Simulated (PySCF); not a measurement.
# C₄H₁₂Si: NMR shieldings

What do calculations give for the NMR shieldings of C₄H₁₂Si (`C[Si](C)(C)C`)?

Computed with PySCF 2.14.0 and routines of our own; the level stands in each step. Atoms count from 0.

**Experimental background.**

Tetramethylsilane, $\mathrm{Si(CH_3)_4}$: measured properties of the free molecule

Gas electron diffraction gives an Si–C bond length of $1.875\ \text{Å}$ [3], a compiled value. The compiled C–H bond dissociation enthalpy, for loss of H to form $\mathrm{(CH_3)_3SiCH_2}$, is $415.1 \pm 4.2\ \mathrm{kJ\,mol^{-1}}$ at $298\ \mathrm{K}$ [1]. Zero-point energy lowers it by some $30$–$40\ \mathrm{kJ\,mol^{-1}}$ relative to a difference of bare electronic energies, far more than the quoted uncertainty.

Photoelectron spectroscopy of the gas places the Si 2p level at a binding energy of $105.8\ \mathrm{eV}$ [4]. The geminal H–H coupling within a methyl group, from $^1\mathrm{H}$ NMR, is $^2J = -14.1\ \mathrm{Hz}$ [5]; it was probably measured in the liquid rather than the gas and, since the protons are equivalent, likely derived from an H–D coupling.

Photoionisation gives an appearance energy of $13.81 \pm 0.02\ \mathrm{eV}$ for $\mathrm{CH_5Si^+}$ formed with $\mathrm{C_2H_4}$ and $\mathrm{CH_3}$, approximately corrected for hot bands [2]. Because this fragmentation requires rearrangement, the figure is best treated as an upper limit to the reaction enthalpy.

Compiled activation energies for hydrogen abstraction come from Arrhenius fits to gas kinetics, and are not barrier heights on the potential surface. They are $7.2\ \mathrm{kcal\,mol^{-1}}$ for attack by $\mathrm{CF_3}$ and $11.4\ \mathrm{kcal\,mol^{-1}}$ for $\mathrm{C_2H_5}$ [6]. The value for $\mathrm{CH_3}$, $11.0\ \mathrm{kcal\,mol^{-1}}$, is an older determination, and others in the same compilation are lower, near $10\ \mathrm{kcal\,mol^{-1}}$ [6]; it is therefore doubtful.

Sources

[1] a printed reference work, on bond dissociation energies of polyatomic molecules
[2] a printed reference work, on ionization and appearance potentials of silicon compounds
[3] a printed reference work, on gas-phase molecular structures of organic and organometallic molecules
[4] a printed reference work, on core-level binding energies from photoelectron spectroscopy
[5] a printed reference work, on proton NMR spin systems and coupling constants
[6] a printed reference work, on gas-phase hydrogen abstraction by radicals from silanes

The runs below aren't set against these values.

## 1. The system as given

17 atoms, charge 0, multiplicity 1; geometry from: GFN2-xTB.

## 2. NMR shieldings: PBE0/x2c-SVPall-2c, spin–orbit

Job settings and geometry (Å):

```
{"job": {"xc": "PBE0", "basis": "x2c-SVPall-2c", "rel": "so", "kind": "hnmr"}, "charge": 0, "multiplicity": 1}
C     -0.406572    -1.213421    -1.419378
Si    -0.001168    -0.000673    -0.001754
C      0.008130     1.785545    -0.675355
C     -1.319794    -0.154927     1.370252
C      1.716091    -0.415535     0.721562
H     -1.379676    -1.003559    -1.853159
H     -0.418731    -2.241638    -1.070248
H      0.327027    -1.147965    -2.217335
H      0.242457     2.501867     0.106393
H     -0.958122     2.057909    -1.089187
H      0.746490     1.907664    -1.462097
H     -2.312057     0.075313     0.994143
H     -1.350945    -1.160472     1.779082
H     -1.116988     0.525824     2.191677
H      1.746276    -1.426357     1.117085
H      2.493128    -0.336762    -0.032799
H      1.977455     0.259220     1.531210
```

Method: PBE0/x2c-SVPall-2c GIAO NMR shielding, X2C with spin-orbit coupling, screened-nuclear two-electron part, Gaussian nuclei, gas phase.

The run is started by

```bash
OMP_NUM_THREADS=1 python heavy_run.py task.json out
```

This one command runs all jobs of the session in turn.

The program printed:

```text
spin-free SCF
coarse grid: 13408 points
cycle   1  E = -449.1787648430  dE = -1.882e-02  |g| = 5.390e-01  |ddm| = 3.738e+00
cycle   2  E = -449.1691640144  dE =  9.601e-03  |g| = 5.726e-01  |ddm| = 1.094e+00
cycle   3  E = -449.2569178513  dE = -8.775e-02  |g| = 8.006e-03  |ddm| = 5.502e-01
cycle   4  E = -449.2569312793  dE = -1.343e-05  |g| = 5.976e-03  |ddm| = 2.217e-02
cycle   5  E = -449.2569416044  dE = -1.033e-05  |g| = 3.328e-04  |ddm| = 8.038e-03
cycle   6  E = -449.2569416198  dE = -1.536e-08  |g| = 7.781e-05  |ddm| = 5.691e-04
final grid: 121224 points
cycle   7  E = -449.3187191523  dE = -2.186e-05  |g| = 8.340e-03  |ddm| = 2.175e-02
cycle   8  E = -449.3187161436  dE =  3.009e-06  |g| = 9.065e-03  |ddm| = 1.594e-02
cycle   9  E = -449.3187375195  dE = -2.138e-05  |g| = 6.013e-05  |ddm| = 8.272e-03
cycle  10  E = -449.3187375202  dE = -6.914e-10  |g| = 3.881e-05  |ddm| = 1.452e-04
converged SCF energy = -449.3187375202
two-component SCF
cycle   1  E = -449.3186258734  dE = -4.493e+02  |FDS-SDF| = 4.672e-02
cycle   2  E = -449.3187684030  dE = -1.425e-04  |FDS-SDF| = 3.097e-03
cycle   3  E = -449.3187692734  dE = -8.704e-07  |FDS-SDF| = 9.337e-05
cycle   4  E = -449.3187692799  dE = -6.437e-09  |FDS-SDF| = 3.647e-05
converged, E = -449.3187692799

Field gradients (au) and densities at the nuclei (bohr^-3)
atom        Vxx        Vyy        Vzz        centre      nuclear mean
  0 C      0.0421     0.0422    -0.0843        113.905        113.905
  1 Si    -0.0000    -0.0013     0.0013       1645.497       1645.485
  2 C      0.0423     0.0423    -0.0846        113.905        113.905
  3 C      0.0421     0.0424    -0.0845        113.905        113.905
  4 C      0.0423     0.0423    -0.0846        113.906        113.905
  5 H     -0.1638    -0.1710     0.3348          0.368          0.368
  6 H     -0.1638    -0.1709     0.3347          0.368          0.368
  7 H     -0.1638    -0.1709     0.3348          0.368          0.368
  8 H     -0.1638    -0.1710     0.3348          0.368          0.368
  9 H     -0.1639    -0.1710     0.3349          0.368          0.368
 10 H     -0.1639    -0.1710     0.3349          0.368          0.368
 11 H     -0.1639    -0.1710     0.3349          0.368          0.368
 12 H     -0.1638    -0.1709     0.3347          0.368          0.368
 13 H     -0.1638    -0.1709     0.3347          0.368          0.368
 14 H     -0.1639    -0.1710     0.3348          0.368          0.368
 15 H     -0.1639    -0.1710     0.3349          0.368          0.368
 16 H     -0.1638    -0.1710     0.3348          0.368          0.368

Core orbital energies (eV)
atom   shell        mean    spread
  1 Si 1s        -1804.850   0.000
  1 Si 2s         -144.777   0.000
  1 Si 3s          -18.332   0.000
  1 Si 2p1/2       -99.225   0.000
  1 Si 2p3/2       -98.593   0.000

Shielding tensors (ppm)
atom      isotropic    diamagn.    paramagn.     s11        s22        s33       span
  0 C       196.23      247.86      -51.64     193.53     193.62     201.53       7.99
  1 Si      341.61      874.69     -533.09     341.28     341.59     341.95       0.67
  2 C       196.19      247.87      -51.68     193.48     193.57     201.52       8.04
  3 C       196.20      247.85      -51.66     193.50     193.55     201.53       8.03
  4 C       196.19      247.86      -51.67     193.47     193.58     201.53       8.06
  5 H        31.80       31.12        0.68      27.70      29.12      38.58      10.88
  6 H        31.80       31.12        0.68      27.69      29.11      38.58      10.89
  7 H        31.80       31.12        0.68      27.70      29.13      38.57      10.87
  8 H        31.80       31.14        0.67      27.70      29.13      38.58      10.87
  9 H        31.80       31.13        0.67      27.71      29.12      38.58      10.87
 10 H        31.80       31.13        0.67      27.70      29.13      38.58      10.87
 11 H        31.80       31.13        0.68      27.70      29.12      38.59      10.89
 12 H        31.80       31.12        0.67      27.70      29.12      38.58      10.88
 13 H        31.80       31.13        0.67      27.70      29.13      38.57      10.86
 14 H        31.80       31.13        0.67      27.71      29.12      38.58      10.87
 15 H        31.80       31.13        0.67      27.70      29.12      38.58      10.88
 16 H        31.80       31.14        0.66      27.71      29.13      38.58      10.87
```

Wall time 37 s (1 thread of Arm Neoverse V1, shared host); peak memory 1.1 GiB.

From this job:

| quantity | value |
| --- | --- |
| energy from spin-orbit coupling | 0.0000 Eh |

## 3. NMR shieldings: PBE0/x2c-SVPall-2c, spin-free

Settings changed since step 2:

```diff
@@ -1,2 +1,2 @@
-{"job": {"xc": "PBE0", "basis": "x2c-SVPall-2c", "rel": "so", "kind": "hnmr"}, "charge": 0, "multiplicity": 1}
+{"job": {"xc": "PBE0", "basis": "x2c-SVPall-2c", "rel": "sf", "kind": "hnmr"}, "charge": 0, "multiplicity": 1}
 C     -0.406572    -1.213421    -1.419378
```

Method: PBE0/x2c-SVPall-2c GIAO NMR shielding, spin-free X2C, Gaussian nuclei, gas phase.

The program printed:

```text
spin-free SCF
coarse grid: 13408 points
cycle   1  E = -449.1787648430  dE = -1.882e-02  |g| = 5.390e-01  |ddm| = 3.738e+00
cycle   2  E = -449.1691640144  dE =  9.601e-03  |g| = 5.726e-01  |ddm| = 1.094e+00
cycle   3  E = -449.2569178513  dE = -8.775e-02  |g| = 8.006e-03  |ddm| = 5.502e-01
cycle   4  E = -449.2569312793  dE = -1.343e-05  |g| = 5.976e-03  |ddm| = 2.217e-02
cycle   5  E = -449.2569416044  dE = -1.033e-05  |g| = 3.328e-04  |ddm| = 8.038e-03
cycle   6  E = -449.2569416198  dE = -1.536e-08  |g| = 7.781e-05  |ddm| = 5.691e-04
final grid: 121224 points
cycle   7  E = -449.3187191523  dE = -2.186e-05  |g| = 8.340e-03  |ddm| = 2.175e-02
cycle   8  E = -449.3187161436  dE =  3.009e-06  |g| = 9.065e-03  |ddm| = 1.594e-02
cycle   9  E = -449.3187375195  dE = -2.138e-05  |g| = 6.013e-05  |ddm| = 8.272e-03
cycle  10  E = -449.3187375202  dE = -6.914e-10  |g| = 3.881e-05  |ddm| = 1.452e-04
converged SCF energy = -449.3187375202
check of the scalar solution
cycle   1  E = -449.3187375202  dE = -4.493e+02  |FDS-SDF| = 3.881e-05
cycle   2  E = -449.3187375203  dE = -1.673e-10  |FDS-SDF| = 3.074e-05
converged, E = -449.3187375203

Field gradients (au) and densities at the nuclei (bohr^-3)
atom        Vxx        Vyy        Vzz        centre      nuclear mean
  0 C      0.0421     0.0422    -0.0843        113.905        113.905
  1 Si    -0.0000    -0.0013     0.0013       1645.498       1645.485
  2 C      0.0423     0.0423    -0.0846        113.905        113.905
  3 C      0.0421     0.0424    -0.0845        113.905        113.905
  4 C      0.0423     0.0423    -0.0846        113.906        113.905
  5 H     -0.1638    -0.1710     0.3348          0.368          0.368
  6 H     -0.1638    -0.1709     0.3347          0.368          0.368
  7 H     -0.1638    -0.1709     0.3348          0.368          0.368
  8 H     -0.1638    -0.1710     0.3348          0.368          0.368
  9 H     -0.1639    -0.1710     0.3349          0.368          0.368
 10 H     -0.1639    -0.1710     0.3349          0.368          0.368
 11 H     -0.1639    -0.1710     0.3349          0.368          0.368
 12 H     -0.1638    -0.1709     0.3347          0.368          0.368
 13 H     -0.1638    -0.1709     0.3347          0.368          0.368
 14 H     -0.1639    -0.1710     0.3348          0.368          0.368
 15 H     -0.1639    -0.1710     0.3349          0.368          0.368
 16 H     -0.1638    -0.1710     0.3348          0.368          0.368

Core orbital energies (eV)
atom   shell        mean    spread
  1 Si 1s        -1804.849   0.000
  1 Si 2s         -144.777   0.000
  1 Si 3s          -18.332   0.000
  1 Si 2p          -98.804   0.000

Shielding tensors (ppm)
atom      isotropic    diamagn.    paramagn.     s11        s22        s33       span
  0 C       196.22      248.35      -52.14     193.46     193.54     201.65       8.20
  1 Si      350.55      885.03     -534.48     350.22     350.54     350.89       0.67
  2 C       196.18      248.36      -52.18     193.40     193.50     201.64       8.24
  3 C       196.18      248.35      -52.16     193.42     193.47     201.66       8.23
  4 C       196.18      248.35      -52.17     193.39     193.50     201.66       8.27
  5 H        31.80       31.12        0.68      27.70      29.11      38.58      10.88
  6 H        31.79       31.11        0.68      27.69      29.11      38.59      10.89
  7 H        31.80       31.12        0.68      27.70      29.12      38.58      10.88
  8 H        31.80       31.14        0.67      27.70      29.12      38.58      10.88
  9 H        31.80       31.13        0.67      27.71      29.11      38.58      10.87
 10 H        31.80       31.13        0.67      27.71      29.12      38.58      10.88
 11 H        31.80       31.13        0.68      27.70      29.11      38.59      10.89
 12 H        31.80       31.12        0.67      27.70      29.11      38.58      10.88
 13 H        31.80       31.13        0.67      27.71      29.12      38.57      10.86
 14 H        31.80       31.13        0.67      27.71      29.11      38.58      10.88
 15 H        31.80       31.13        0.67      27.70      29.11      38.59      10.88
 16 H        31.80       31.14        0.66      27.71      29.12      38.58      10.87
```

Run time: 16 s. Hardware: 1 thread of Arm Neoverse V1, shared host; peak memory 1 GiB.

## 4. NMR shieldings: PBE0/x2c-SVPall-2c in water, spin–orbit

Settings changed since step 3:

```diff
@@ -1,2 +1,2 @@
-{"job": {"xc": "PBE0", "basis": "x2c-SVPall-2c", "rel": "sf", "kind": "hnmr"}, "charge": 0, "multiplicity": 1}
+{"job": {"xc": "PBE0", "basis": "x2c-SVPall-2c", "rel": "so", "solvent": "water", "kind": "hnmr"}, "charge": 0, "multiplicity": 1}
 C     -0.406572    -1.213421    -1.419378
```

Method: PBE0/x2c-SVPall-2c GIAO NMR shielding, X2C with spin-orbit coupling, screened-nuclear two-electron part, Gaussian nuclei, IEF-PCM water.

The program printed:

```text
spin-free SCF
coarse grid: 13408 points
cycle   1  E = -449.1822508542  dE = -2.181e-02  |g| = 5.334e-01  |ddm| = 3.738e+00
cycle   2  E = -449.1757754777  dE =  6.475e-03  |g| = 5.566e-01  |ddm| = 1.053e+00
cycle   3  E = -449.2583745780  dE = -8.260e-02  |g| = 5.428e-03  |ddm| = 5.256e-01
cycle   4  E = -449.2583856611  dE = -1.108e-05  |g| = 1.669e-03  |ddm| = 1.457e-02
cycle   5  E = -449.2583864426  dE = -7.815e-07  |g| = 5.668e-04  |ddm| = 3.093e-03
final grid: 121224 points
cycle   6  E = -449.3201534186  dE = -2.241e-05  |g| = 8.264e-03  |ddm| = 2.173e-02
cycle   7  E = -449.3201511975  dE =  2.221e-06  |g| = 8.844e-03  |ddm| = 1.572e-02
cycle   8  E = -449.3201715650  dE = -2.037e-05  |g| = 8.068e-05  |ddm| = 8.033e-03
cycle   9  E = -449.3201715663  dE = -1.246e-09  |g| = 5.222e-05  |ddm| = 1.707e-04
converged SCF energy = -449.3201715663
two-component SCF
cycle   1  E = -449.3200599208  dE = -4.493e+02  |FDS-SDF| = 4.672e-02
cycle   2  E = -449.3202024476  dE = -1.425e-04  |FDS-SDF| = 3.096e-03
cycle   3  E = -449.3202033177  dE = -8.702e-07  |FDS-SDF| = 8.998e-05
cycle   4  E = -449.3202033242  dE = -6.464e-09  |FDS-SDF| = 2.864e-05
converged, E = -449.3202033242

Field gradients (au) and densities at the nuclei (bohr^-3)
atom        Vxx        Vyy        Vzz        centre      nuclear mean
  0 C      0.0409     0.0411    -0.0820        113.904        113.904
  1 Si    -0.0000    -0.0013     0.0014       1645.494       1645.481
  2 C      0.0412     0.0412    -0.0824        113.904        113.904
  3 C      0.0409     0.0413    -0.0822        113.904        113.904
  4 C      0.0412     0.0412    -0.0824        113.904        113.904
  5 H     -0.1638    -0.1709     0.3347          0.368          0.368
  6 H     -0.1638    -0.1709     0.3346          0.368          0.368
  7 H     -0.1638    -0.1709     0.3347          0.368          0.368
  8 H     -0.1638    -0.1709     0.3347          0.368          0.368
  9 H     -0.1638    -0.1710     0.3348          0.368          0.368
 10 H     -0.1639    -0.1710     0.3348          0.368          0.368
 11 H     -0.1639    -0.1710     0.3348          0.368          0.368
 12 H     -0.1638    -0.1709     0.3347          0.368          0.368
 13 H     -0.1638    -0.1709     0.3346          0.368          0.368
 14 H     -0.1638    -0.1710     0.3348          0.368          0.368
 15 H     -0.1639    -0.1710     0.3348          0.368          0.368
 16 H     -0.1638    -0.1709     0.3347          0.368          0.368

Core orbital energies (eV)
atom   shell        mean    spread
  1 Si 1s        -1804.765   0.000
  1 Si 2s         -144.690   0.000
  1 Si 3s          -18.234   0.000
  1 Si 2p1/2       -99.138   0.000
  1 Si 2p3/2       -98.506   0.000

Shielding tensors (ppm)
atom      isotropic    diamagn.    paramagn.     s11        s22        s33       span
  0 C       197.12      248.21      -51.09     194.37     194.45     202.54       8.17
  1 Si      341.54      874.71     -533.17     341.21     341.52     341.89       0.68
  2 C       197.08      248.22      -51.14     194.31     194.41     202.53       8.22
  3 C       197.09      248.20      -51.11     194.33     194.38     202.55       8.21
  4 C       197.09      248.21      -51.12     194.30     194.41     202.55       8.24
  5 H        31.77       31.14        0.63      27.62      29.09      38.61      10.99
  6 H        31.77       31.14        0.63      27.62      29.08      38.62      11.00
  7 H        31.77       31.14        0.63      27.63      29.09      38.61      10.98
  8 H        31.78       31.16        0.62      27.63      29.09      38.61      10.98
  9 H        31.78       31.15        0.62      27.63      29.08      38.61      10.98
 10 H        31.78       31.16        0.62      27.63      29.09      38.61      10.98
 11 H        31.78       31.15        0.63      27.63      29.08      38.62      10.99
 12 H        31.78       31.15        0.63      27.63      29.08      38.62      10.99
 13 H        31.78       31.16        0.62      27.63      29.10      38.60      10.97
 14 H        31.78       31.15        0.62      27.63      29.08      38.61      10.98
 15 H        31.78       31.15        0.63      27.63      29.09      38.62      10.99
 16 H        31.78       31.16        0.62      27.63      29.10      38.61      10.97
```

It took 38 s on 1 thread of Arm Neoverse V1, shared host; peak memory 1.2 GiB.

Key values:

| quantity | value |
| --- | --- |
| energy from spin-orbit coupling | 0.0000 Eh |

## 5. NMR shieldings: PBE0/x2c-SVPall-2c in water, spin-free

Settings changed since step 4:

```diff
@@ -1,2 +1,2 @@
-{"job": {"xc": "PBE0", "basis": "x2c-SVPall-2c", "rel": "so", "solvent": "water", "kind": "hnmr"}, "charge": 0, "multiplicity": 1}
+{"job": {"xc": "PBE0", "basis": "x2c-SVPall-2c", "rel": "sf", "solvent": "water", "kind": "hnmr"}, "charge": 0, "multiplicity": 1}
 C     -0.406572    -1.213421    -1.419378
```

Level: PBE0/x2c-SVPall-2c GIAO NMR shielding, spin-free X2C, Gaussian nuclei, IEF-PCM water.

The program printed:

```text
spin-free SCF
coarse grid: 13408 points
cycle   1  E = -449.1822508542  dE = -2.181e-02  |g| = 5.334e-01  |ddm| = 3.738e+00
cycle   2  E = -449.1757754777  dE =  6.475e-03  |g| = 5.566e-01  |ddm| = 1.053e+00
cycle   3  E = -449.2583745780  dE = -8.260e-02  |g| = 5.428e-03  |ddm| = 5.256e-01
cycle   4  E = -449.2583856611  dE = -1.108e-05  |g| = 1.669e-03  |ddm| = 1.457e-02
cycle   5  E = -449.2583864426  dE = -7.815e-07  |g| = 5.668e-04  |ddm| = 3.093e-03
final grid: 121224 points
cycle   6  E = -449.3201534186  dE = -2.241e-05  |g| = 8.264e-03  |ddm| = 2.173e-02
cycle   7  E = -449.3201511975  dE =  2.221e-06  |g| = 8.844e-03  |ddm| = 1.572e-02
cycle   8  E = -449.3201715650  dE = -2.037e-05  |g| = 8.068e-05  |ddm| = 8.033e-03
cycle   9  E = -449.3201715663  dE = -1.246e-09  |g| = 5.222e-05  |ddm| = 1.707e-04
converged SCF energy = -449.3201715663
check of the scalar solution
cycle   1  E = -449.3201715663  dE = -4.493e+02  |FDS-SDF| = 5.222e-05
cycle   2  E = -449.3201715666  dE = -3.457e-10  |FDS-SDF| = 3.793e-05
converged, E = -449.3201715666

Field gradients (au) and densities at the nuclei (bohr^-3)
atom        Vxx        Vyy        Vzz        centre      nuclear mean
  0 C      0.0409     0.0411    -0.0820        113.904        113.904
  1 Si    -0.0000    -0.0013     0.0014       1645.495       1645.482
  2 C      0.0412     0.0412    -0.0824        113.904        113.904
  3 C      0.0409     0.0413    -0.0822        113.904        113.904
  4 C      0.0412     0.0412    -0.0824        113.904        113.904
  5 H     -0.1638    -0.1709     0.3347          0.368          0.368
  6 H     -0.1638    -0.1709     0.3346          0.368          0.368
  7 H     -0.1638    -0.1709     0.3347          0.368          0.368
  8 H     -0.1638    -0.1709     0.3347          0.368          0.368
  9 H     -0.1638    -0.1710     0.3348          0.368          0.368
 10 H     -0.1639    -0.1710     0.3348          0.368          0.368
 11 H     -0.1639    -0.1710     0.3348          0.368          0.368
 12 H     -0.1638    -0.1709     0.3347          0.368          0.368
 13 H     -0.1638    -0.1709     0.3346          0.368          0.368
 14 H     -0.1638    -0.1710     0.3348          0.368          0.368
 15 H     -0.1639    -0.1710     0.3348          0.368          0.368
 16 H     -0.1638    -0.1709     0.3347          0.368          0.368

Core orbital energies (eV)
atom   shell        mean    spread
  1 Si 1s        -1804.764   0.000
  1 Si 2s         -144.689   0.000
  1 Si 3s          -18.234   0.000
  1 Si 2p          -98.716   0.000

Shielding tensors (ppm)
atom      isotropic    diamagn.    paramagn.     s11        s22        s33       span
  0 C       197.11      248.70      -51.59     194.29     194.37     202.67       8.38
  1 Si      350.48      885.04     -534.56     350.15     350.47     350.83       0.68
  2 C       197.07      248.71      -51.64     194.23     194.33     202.66       8.43
  3 C       197.08      248.69      -51.62     194.25     194.30     202.67       8.42
  4 C       197.08      248.70      -51.62     194.22     194.33     202.67       8.45
  5 H        31.77       31.14        0.63      27.62      29.08      38.61      10.99
  6 H        31.77       31.14        0.63      27.62      29.07      38.62      11.00
  7 H        31.77       31.14        0.63      27.63      29.08      38.61      10.98
  8 H        31.78       31.16        0.62      27.63      29.08      38.61      10.98
  9 H        31.77       31.15        0.62      27.63      29.08      38.61      10.98
 10 H        31.78       31.15        0.62      27.63      29.08      38.62      10.98
 11 H        31.78       31.15        0.63      27.63      29.07      38.62      10.99
 12 H        31.77       31.15        0.63      27.63      29.07      38.62      10.99
 13 H        31.77       31.15        0.62      27.63      29.09      38.60      10.97
 14 H        31.78       31.15        0.62      27.64      29.07      38.62      10.98
 15 H        31.78       31.15        0.62      27.63      29.08      38.62      10.99
 16 H        31.78       31.16        0.62      27.64      29.09      38.61      10.98
```

It took 17 s on 1 thread of Arm Neoverse V1, shared host; peak memory 1.1 GiB.

[end of part 1 of 2]
